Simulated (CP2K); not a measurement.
**GeF2 (SMILES [F][Ge][F]) at HF/3-21G**

What is the energy change on altering one bond length of GeF2 at HF/3-21G? 

The calculation is run with CP2K 2026.2.

7 further runs of the same task are left out: 2 that didn't finish, 5 set aside as unsound or not needed.

**What is known from experiment.**

Gas-phase and matrix data for the germanium difluoride molecule, GeF₂

All values here are compiled in reference works and describe the single GeF₂ molecule, not the solid difluoride. The structure is the best established part. Microwave spectroscopy of the gas gives an equilibrium Ge–F bond length of 1.7321 Å [3] and an equilibrium F–Ge–F angle of 97.17° [3] or 97.15° [4]. Being equilibrium parameters, they can be set directly beside a computed energy minimum. The electric dipole moment of the gas-phase molecule is 2.61 D [2].

The electronic origin T₀₀ of the lowest-lying ³B₁ state, measured from the ¹A₁ ground state by electronic spectroscopy of the gas, is 30582.7 cm⁻¹ [5]. It connects the vibrational ground levels of the two states and is neither a vertical excitation energy nor a difference between potential minima.

For the molecule held in a matrix, two sets of stretching wavenumbers are compiled. One places the symmetric stretch ν₁ at 692 cm⁻¹ and the antisymmetric stretch ν₃ at 663 cm⁻¹ [6]; the other has 685 and 655 cm⁻¹ [7]. The sets differ by 7 to 8 cm⁻¹, but in both the symmetric stretch is the higher of the two. The bend ν₂ is given as 263 cm⁻¹ [7], a value that may come from gas-phase work rather than from a matrix. Anharmonicity lowers the observed stretching fundamentals by roughly 1% relative to computed harmonic wavenumbers.

The enthalpy of formation of the gas from the elements at 298 K is −574 ± 20 kJ/mol [1]. An uncertainty of that size, about 0.2 eV per molecule, allows only a coarse check on computed energies.

Sources

[1] a printed reference work, on enthalpies of formation of free radicals
[2] a printed reference work, on electric dipole moments of small molecules
[3] a printed reference work, on gas-phase molecular structures, bond lengths and angles
[4] a printed reference work, on gas-phase structures of small inorganic molecules
[5] a printed reference work, on spectroscopy of triatomic heavy carbene analogs
[6] a printed reference work, on vibrational frequencies of triatomic metal halide molecules
[7] a printed reference work, on vibrational frequencies of triatomic metal halides

This is context; the session makes no direct comparison.

## Step 1: The system as given

The species is GeF2 (3 atoms), meant as a singlet with charge 0. As SMILES, `[F][Ge][F]`. Geometry: relaxed at PBE0-D4/def2-TZVP.

Bond lengths: F1–Ge2 1.745 Å, Ge2–F3 1.745 Å. Angles: F1–Ge2–F3 97.2°.

## Step 2: A single-point energy at HF/3-21G

The input, mol.inp:

```
&GLOBAL
   PROJECT_NAME mol
   RUN_TYPE ENERGY
   PRINT_LEVEL MEDIUM
&END GLOBAL

&FORCE_EVAL
   METHOD QUICKSTEP
   &DFT
      BASIS_SET_FILE_NAME ./3_21g.basis
      POTENTIAL_FILE_NAME POTENTIAL
      &QS
         METHOD GAPW
         EPS_DEFAULT 1.0E-10
      &END QS
      &MGRID
         CUTOFF 280
         REL_CUTOFF 50
         NGRIDS 4
      &END MGRID
      &POISSON
         PERIODIC NONE
         POISSON_SOLVER MULTIPOLE
      &END POISSON
      &SCF
         SCF_GUESS ATOMIC
         EPS_SCF 1.0E-07
         MAX_SCF 80
         ADDED_MOS 10
         &DIAGONALIZATION
            ALGORITHM STANDARD
         &END DIAGONALIZATION
         &MIXING
            METHOD DIRECT_P_MIXING
            ALPHA 0.4
         &END MIXING
      &END SCF
      &XC
         &XC_FUNCTIONAL NONE
         &END XC_FUNCTIONAL
         &HF
            FRACTION 1
            &SCREENING
               EPS_SCHWARZ 1.0E-10
            &END SCREENING
            &MEMORY
               MAX_MEMORY 1050
            &END MEMORY
         &END HF
      &END XC
      &PRINT
         &MOMENTS
            PERIODIC F
            REFERENCE COM
            MAX_MOMENT 1
         &END MOMENTS
         &MO ON
            ENERGIES T
            OCCUPATION_NUMBERS T
            NDIGITS 6
            &EACH
               QS_SCF 0
            &END EACH
            ADD_LAST NUMERIC
         &END MO
         &LOWDIN ON
         &END LOWDIN
         &HIRSHFELD OFF
         &END HIRSHFELD
      &END PRINT
   &END DFT
   &SUBSYS
      &CELL
         ABC 8.3 9.4 7.8
         PERIODIC NONE
      &END CELL
      &COORD
         UNIT bohr
         F     -1.2772659    -2.0821002    -0.9401387
         Ge     1.2047004    -0.5578472     0.6050903
         F      0.0521564     2.5173042     0.3101041
      &END COORD
      &TOPOLOGY
         &CENTER_COORDINATES
         &END CENTER_COORDINATES
      &END TOPOLOGY
      &KIND F
         BASIS_SET 3-21G
         POTENTIAL ALL
         LEBEDEV_GRID 194
         RADIAL_GRID 100
      &END KIND
      &KIND Ge
         BASIS_SET 3-21G
         POTENTIAL ALL
         LEBEDEV_GRID 194
         RADIAL_GRID 100
      &END KIND
   &END SUBSYS
&END FORCE_EVAL
```

Run with:

```console
$ OMP_NUM_THREADS=1 cp2k.psmp -i mol.inp -o mol.out
```

Standard output (excerpt; [...] marks lines left out):

```text
CP2K| version string:                                       CP2K version 2026.2
[...]
 GLOBAL| Method name                                                        CP2K
[...]
 GLOBAL| Run type                                                         ENERGY
[...]
 DFT| Spin restricted Kohn-Sham (RKS) calculation                            RKS
 DFT| Multiplicity                                                             1
[...]
 DFT| Charge                                                                   0
[...]
 QS| Method:                                                                GAPW
[...]
 QS| Density cutoff [a.u.]:                                                140.0
[...]
 QS| Relative density cutoff [a.u.]:                                        25.0
[...]
                             - Atoms:                                          3
[...]
                             - Spherical basis functions:                     40
[...]
 Number of electrons:                                                         50
[...]
     1 P_Mix/Diag. 0.40E+00    0.8     0.25662933     -2262.8694876471 -2.26E+03
[...]
    16 DIIS/Diag.  0.60E-07    0.1     0.00000002     -2263.2448408085  2.73E-12
  *** SCF run converged in    16 steps ***
[...]
  Overlap energy of the core charge distribution:               0.00000264355825
  Self energy of the core charge distribution:               -744.06208821487644
  Core Hamiltonian energy:                                  -1701.59861526511099
  Hartree energy:                                              77.97081912041362
  Exchange-correlation energy:                                  0.00000000000000
  Hartree-Fock Exchange energy:                               -97.73990755273361
[...]
                     Mulliken Population Analysis
 #  Atom  Element  Kind  Atomic population                           Net charge
       1     F        1          9.555863                             -0.555863
       2     Ge       2         30.887489                              1.112511
       3     F        1          9.556648                             -0.556648
 # Total charge                             50.000000                  0.000000
[...]
  Dipole moment [Debye]
    X=  0.2208362E+01 Y= -0.9670500E+00 Z=  0.1112352E+01  Total=      2.6550662
 ENERGY| Total FORCE_EVAL ( QS ) energy [hartree]          -2263.244840808495610
[...]
```

Run time: 3.9 s. Hardware: 1 thread of Arm Neoverse V1, shared host; peak memory 0.37 GiB.

## Step 3: The distorted shape at the same level

The input, calc.inp:

```
&GLOBAL
  PROJECT calc
  RUN_TYPE ENERGY
  PRINT_LEVEL MEDIUM
&END GLOBAL

&FORCE_EVAL
  METHOD Quickstep
  &DFT
    BASIS_SET_FILE_NAME ./3_21g.basis
    POTENTIAL_FILE_NAME POTENTIAL
    &QS
      METHOD GAPW
      EPS_DEFAULT 1.0E-10
    &END QS
    &MGRID
      CUTOFF 280
      REL_CUTOFF 50
      NGRIDS 4
    &END MGRID
    &POISSON
      PERIODIC NONE
      POISSON_SOLVER MULTIPOLE
    &END POISSON
    &SCF
      SCF_GUESS ATOMIC
      EPS_SCF 1.0E-07
      MAX_SCF 80
      ADDED_MOS 10
      &DIAGONALIZATION
        ALGORITHM STANDARD
      &END DIAGONALIZATION
      &MIXING
        METHOD DIRECT_P_MIXING
        ALPHA 0.4
      &END MIXING
    &END SCF
    # exchange and correlation
    &XC
      &XC_FUNCTIONAL NONE
      &END XC_FUNCTIONAL
      &HF
        FRACTION 1
        &SCREENING
          EPS_SCHWARZ 1.0E-10
        &END SCREENING
        &MEMORY
          MAX_MEMORY 1050
        &END MEMORY
      &END HF
    &END XC
    &PRINT
      &MOMENTS
        PERIODIC F
        REFERENCE COM
        MAX_MOMENT 1
      &END MOMENTS
      &MO ON
        ENERGIES T
        OCCUPATION_NUMBERS T
        NDIGITS 6
        &EACH
          QS_SCF 0
        &END EACH
        ADD_LAST NUMERIC
      &END MO
      &LOWDIN ON
      &END LOWDIN
      &HIRSHFELD OFF
      &END HIRSHFELD
    &END PRINT
  &END DFT
  # structure
  &SUBSYS
    &CELL
      ABC 8.5 9.6 7.9
      PERIODIC NONE
    &END CELL
    &COORD
      F     -0.872912    -1.222792    -0.620157
      Ge     0.637500    -0.295200     0.320200
      F      0.027600     1.332100     0.164100
    &END COORD
    &TOPOLOGY
      &CENTER_COORDINATES
      &END CENTER_COORDINATES
    &END TOPOLOGY
    &KIND F
      BASIS_SET 3-21G
      POTENTIAL ALL
      LEBEDEV_GRID 194
      RADIAL_GRID 100
    &END KIND
    &KIND Ge
      BASIS_SET 3-21G
      POTENTIAL ALL
      LEBEDEV_GRID 194
      RADIAL_GRID 100
    &END KIND
  &END SUBSYS
&END FORCE_EVAL
```

Run with:

```console
$ OMP_NUM_THREADS=1 cp2k.psmp -i calc.inp > calc.out 2>&1
```

Standard output (excerpt; [...] marks lines left out):

```text
CP2K| version string:                                       CP2K version 2026.2
[...]
 GLOBAL| Method name                                                        CP2K
[...]
 GLOBAL| Run type                                                         ENERGY
[...]
 DFT| Spin restricted Kohn-Sham (RKS) calculation                            RKS
 DFT| Multiplicity                                                             1
[...]
 DFT| Charge                                                                   0
[...]
 QS| Method:                                                                GAPW
[...]
 QS| Density cutoff [a.u.]:                                                140.0
[...]
 QS| Relative density cutoff [a.u.]:                                        25.0
[...]
                             - Atoms:                                          3
[...]
                             - Spherical basis functions:                     40
[...]
 Number of electrons:                                                         50
[...]
     1 P_Mix/Diag. 0.40E+00    0.9     0.23070521     -2262.6704551283 -2.26E+03
[...]
    17 DIIS/Diag.  0.41E-06    0.2     0.00000008     -2263.2021892094 -1.36E-12
  *** SCF run converged in    17 steps ***
[...]
  Overlap energy of the core charge distribution:               0.00000132681049
  Self energy of the core charge distribution:               -744.06208821487644
  Core Hamiltonian energy:                                  -1701.75432185339264
  Hartree energy:                                              78.03298663962651
  Exchange-correlation energy:                                  0.00000000000000
  Hartree-Fock Exchange energy:                               -97.70300310941714
[...]
                     Mulliken Population Analysis
 #  Atom  Element  Kind  Atomic population                           Net charge
       1     F        1          9.566857                             -0.566857
       2     Ge       2         30.887723                              1.112277
       3     F        1          9.545420                             -0.545420
 # Total charge                             50.000000                 -0.000000
[...]
  Dipole moment [Debye]
    X=  0.3208414E+01 Y= -0.3346062E+00 Z=  0.1741104E+01  Total=      3.6656959
 ENERGY| Total FORCE_EVAL ( QS ) energy [hartree]          -2263.202189209442167
[...]
```

Run time: 4.2 s. Hardware: 1 thread of Arm Neoverse V1, shared host; peak memory 0.38 GiB.

## Step 4: Outcome

At HF/3-21G:

```
                                                          quantity           value
                                         first shape: total energy  -2263.24484 Eh
                                        first shape: dipole moment          2.66 D
                                          first shape: HOMO energy       -11.10 eV
                                          first shape: LUMO energy         0.79 eV
                                        first shape: HOMO–LUMO gap        11.89 eV
                                     distorted shape: total energy  -2263.20219 Eh
                                    distorted shape: dipole moment          3.67 D
                                      distorted shape: HOMO energy       -11.31 eV
                                      distorted shape: LUMO energy         0.29 eV
                                    distorted shape: HOMO–LUMO gap        11.60 eV
energy change with the F1–Ge2 bond stretched from 1.745 to 2.007 Å        1.161 eV
```

With the F1–Ge2 bond stretched from 1.745 to 2.007 Å the energy rises by 1.16 eV (112 kJ/mol). The first shape isn't relaxed at this level, so the change isn't measured from a minimum.
